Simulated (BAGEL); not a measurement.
# One shape, several levels: NaF (SMILES [F][Na])

Aim: a comparison of 4 runs (HF/STO-3G, HF/3-21G, PBE0/def2-SVP, B3LYP/6-31G*) of NaF. 

The calculation is run with BAGEL 1.2.2.

**Experimental background.**

All values here are compiled ones from reference works and refer to the gas-phase monomer, not to the rock-salt crystal, where the Na–F distance is much longer, nor to the dimer Na₂F₂, which is also present in the vapour. They serve as general benchmarks rather than fine tests.

Structural measurements give the equilibrium Na–F distance, listed as 192.6 pm [2] and as 1.93 Å [1]; the second agrees with the first after rounding.

Vibrational spectroscopy gives a harmonic stretching wavenumber of 536 cm⁻¹ for the gas-phase molecule [7]. Another compilation has 536.1 cm⁻¹ and calls it the fundamental [2], but this too is most probably the harmonic constant. The distinction matters for a calculation, because anharmonicity places the fundamental of NaF below its harmonic wavenumber by roughly 7 cm⁻¹, far more than the last digit quoted.

Electrical measurements give the dipole moment, which is large, as expected for a strongly ionic molecule. The compiled magnitudes are 8.12 D [1] and 8.16 D [6], with a further entry of 27.22 × 10⁻³⁰ C m [2], which is equivalent to the higher of the two. The difference of 0.04 D, or about half a per cent, is probably not scatter: the lower value appears to refer to the equilibrium distance and the higher to the vibrational ground state.

Thermochemical data give the enthalpy of formation of the gas from the elements as −69.2 kcal/mol at 298.15 K [8]; this is an old compiled value. For the energy needed to break the bond, the tabulated figures are 113.9 kcal/mol [4], 114.5 kcal/mol [5] and 115 kcal/mol [3]. These three span 1.1 kcal/mol, or about one per cent of the bond energy.

Sources

[1] a printed reference work, on thermodynamic properties and molecular dipole moments tables
[2] a printed reference work, on ionic bonding in gas-phase alkali halide molecules
[3] a printed reference work, on lone pairs, electronegativity and diatomic bond energies
[4] a printed reference work, on bonding in heteronuclear diatomic molecules
[5] a printed reference work, on polar covalence and bond energies of gaseous halides
[6] a printed reference work, on bond lengths and dipole moments of small molecules
[7] a printed reference work, on vibrational frequencies versus valence and coordination number
[8] a printed reference work, on thermodynamic tables of gaseous halides and elements

The runs below aren't set against these values.

## Step 1: Starting point

NaF: 2 atoms, total charge 0, spin state singlet. SMILES: `[F][Na]`. The coordinates come from a PBE0-D4/def2-TZVP relaxation.

Bond lengths: F1–Na2 1.922 Å.

## Step 2: The energy at HF/STO-3G (run 1)

The input, calc.json:

```json
{ "bagel": [

{
  "title": "molecule",
  "basis": "sto-3g",
  "df_basis": "qzvpp-jkfit",
  "angstrom": "false",
  "geometry": [
    { "atom": "F", "xyz": [ -1.51952878,  0.45372324, -0.79822032 ] },
    { "atom": "Na", "xyz": [  1.57527570, -0.56748476,  0.80596819 ] }
  ]
},
{
  "title": "hf",
  "df": "false"
},
{
  "title": "print",
  "file": "orbitals.molden",
  "orbitals": "true"
}

]}
```

Launch:

```
$ BAGEL_NUM_THREADS=1 BAGEL calc.json > calc.out
```

Output:

```text
* using 1 threads per process

  ===============================================================
  ===============================================================

  *** Geometry ***

  { "atom" : "F", "xyz" : [     -1.519529,      0.453723,     -0.798220 ] },
  { "atom" : "Na", "xyz" : [      1.575276,     -0.567485,      0.805968 ] },

  Number of auxiliary basis functions:      189

  Since a DF basis is specified, we compute 2- and 3-index integrals:
    o Being stored without compression. Storage requirement is 0.000 GB

  Number of basis functions:       14
  Number of electrons      :       20

    * METHOD: MOLECULE                             0.03

  *** RHF ***

  === Nuclear Repulsion ===
    27.2549435671

      * DIIS with orbital gradients will be used.

  === RHF iteration (sto-3g) ===
      0       -257.75015225          0.02727874           0.00
      1       -257.81521226          0.00730450           0.00
      2       -257.81707696          0.00123805           0.00
      3       -257.81727710          0.00038213           0.00
      4       -257.81729897          0.00003668           0.00
      5       -257.81729917          0.00000855           0.00
      6       -257.81729918          0.00000081           0.00
      7       -257.81729918          0.00000010           0.00
      8       -257.81729918          0.00000002           0.00
      9       -257.81729918          0.00000000           0.00
    * SCF iteration converged.

    * Permanent dipole moment:
           (   -2.301785,     0.759531,    -1.193128) a.u.

    * METHOD: HF                                   0.07

    * METHOD: PRINT                                0.00

  ===============================================================
```

Wall time 0.45 s (1 thread of AMD EPYC 9R14 (Zen 4), shared host); peak memory 0.079 GiB.

## Step 3: A single-point energy at HF/3-21G (run 2)

The input, hf.json:

```json
{ "bagel" : [

{
  "title" : "molecule",
  "basis" : "3-21g",
  "df_basis" : "qzvpp-jkfit",
  "angstrom" : true,
  "geometry" : [
    { "atom" : "F", "xyz" : [   -0.804100,    0.240100,   -0.422400 ] },
    { "atom" : "Na", "xyz" : [    0.833600,   -0.300300,    0.426500 ] }
  ]
},
{ "title" : "hf", "charge" : 0, "df" : false },
{ "title" : "print", "file" : "orbitals.molden", "orbitals" : true }

]}
```

Launch:

```
$ BAGEL_NUM_THREADS=1 BAGEL hf.json > hf.out
```

Output:

```text
* using 1 threads per process

  ===============================================================
  ===============================================================

  *** Geometry ***

  { "atom" : "F", "xyz" : [     -1.519529,      0.453723,     -0.798220 ] },
  { "atom" : "Na", "xyz" : [      1.575276,     -0.567485,      0.805968 ] },

  Number of auxiliary basis functions:      189

  Since a DF basis is specified, we compute 2- and 3-index integrals:
    o Being stored without compression. Storage requirement is 0.001 GB

  Number of basis functions:       22
  Number of electrons      :       20

    * METHOD: MOLECULE                             0.03

  *** RHF ***

  === Nuclear Repulsion ===
    27.2549436056

      * DIIS with orbital gradients will be used.

  === RHF iteration (3-21g) ===
      0       -259.62963625          0.05641530           0.00
      1       -259.70063314          0.04293647           0.00
      2       -259.76453560          0.00147087           0.00
      3       -259.76475124          0.00044203           0.00
      4       -259.76478124          0.00011443           0.00
      5       -259.76478372          0.00002085           0.00
      6       -259.76478382          0.00000496           0.00
      7       -259.76478382          0.00000058           0.00
      8       -259.76478382          0.00000008           0.00
      9       -259.76478382          0.00000002           0.00
     10       -259.76478382          0.00000000           0.00
    * SCF iteration converged.

    * Permanent dipole moment:
           (   -2.600038,     0.857948,    -1.347727) a.u.

    * METHOD: HF                                   0.08

    * METHOD: PRINT                                0.00

  ===============================================================
```

Wall time 0.47 s (1 thread of AMD EPYC 9R14 (Zen 4), shared host); peak memory 0.079 GiB.

Run 3 isn't shown in full; the table further down has it.

## Step 4: Energy and forces at B3LYP/6-31G(d) (density fitting with qzvpp-jkfit, Cartesian functions) (run 4)

The input, input.json:

```json
{ "bagel": [

{
  "title": "molecule",
  "basis": "6-31gs.json",
  "df_basis": "qzvpp-jkfit",
  "angstrom": true,
  "cartesian": true,
  "geometry": [
    { "atom": "F", "xyz": [      -0.804100,       0.240100,      -0.422400 ] },
    { "atom": "Na", "xyz": [       0.833600,      -0.300300,       0.426500 ] }
  ]
},

{
  "title": "force",
  "method": [
    {
      "title": "ks",
      "xc_func": "b3lyp"
    }
  ]
}

]}
```

The basis set 6-31G* is read from a file made from the Basis Set Exchange's data (not shown).

Launch:

```
$ BAGEL_NUM_THREADS=1 BAGEL input.json > input.out
```

Output:

```text
* using 1 threads per process

  ===============================================================
  ===============================================================

  Cartesian basis functions are used
  *** Geometry ***

  { "atom" : "F", "xyz" : [     -1.519529,      0.453723,     -0.798220 ] },
  { "atom" : "Na", "xyz" : [      1.575276,     -0.567485,      0.805968 ] },

  Number of auxiliary basis functions:      230

  Since a DF basis is specified, we compute 2- and 3-index integrals:
    o Being stored without compression. Storage requirement is 0.002 GB

  Number of basis functions:       34
  Number of electrons      :       20

    * METHOD: MOLECULE                             0.03

  The gradients will be computed analytically.

  *** Kohn-Sham DFT ***

    * Removing 1763 points whose weight is below 1.00e-10
    * Grid points: 28049

  === Nuclear Repulsion ===
    27.2549436056

       - DIIS with orbital gradients will be used.

  === KS iteration (b3lyp / 6-31gs.json) ===
      0       -255.09619923          0.20302209           0.05
      1       -243.02467296          0.29930931           0.04
      2       -228.67741549          0.34066259           0.03
      3       -261.16342284          0.10278265           0.03
      4       -262.05852058          0.03751550           0.03
      5       -262.15283868          0.00810897           0.03
      6       -262.15708782          0.00141585           0.03
      7       -262.15722533          0.00026440           0.03
      8       -262.15723057          0.00001086           0.03
      9       -262.15723059          0.00000236           0.03
     10       -262.15723059          0.00000014           0.03
     11       -262.15723059          0.00000001           0.03
     12       -262.15723059          0.00000000           0.03
    * SCF iteration converged.

    * Permanent dipole moment:
           (   -2.361865,     0.779356,    -1.224271) a.u.

  * Nuclear energy gradient

    o Atom   0
        x         -0.0061056341
        y          0.0020147197
        z         -0.0031646411
    o Atom   1
        x          0.0060901637
        y         -0.0020071032
        z          0.0031578756
  * Gradient computed with                              0.41

    * METHOD: FORCE                                0.90

  ===============================================================
```

Run time: 1.3 s. Hardware: 1 thread of AMD EPYC 9R14 (Zen 4), shared host; peak memory 0.15 GiB.

## Step 5: All runs side by side

```
run                                                                 level  integral approximation      task  energy (Eh)  dipole moment (D)  wall time
  1                                                             HF/STO-3G                    none    energy  -257.817299               6.87     0.45 s
  2                                                              HF/3-21G                    none    energy  -259.764784               7.76     0.47 s
  3                      PBE0/def2-SVP (density fitting with qzvpp-jkfit)             qzvpp-jkfit  gradient  -261.826932               7.41      1.1 s
  4  B3LYP/6-31G* (density fitting with qzvpp-jkfit, Cartesian functions)             qzvpp-jkfit  gradient  -262.157231               7.05      1.3 s
```

## Step 6: Results

| quantity | value |
| --- | --- |
| run 4: total energy | -262.15723 Eh |
| run 4: dipole moment | 7.05 D |
| run 4: largest force on an atom | 0.368 eV/Å |

The dipole moment (its size) runs from 6.87 D (HF/STO-3G) to 7.76 D (HF/3-21G). Totals of different functionals can't be ranked against each other. In run 1 the basis is minimal, so the values are rough. All runs together took 3.3 s, the longest 1.3 s.
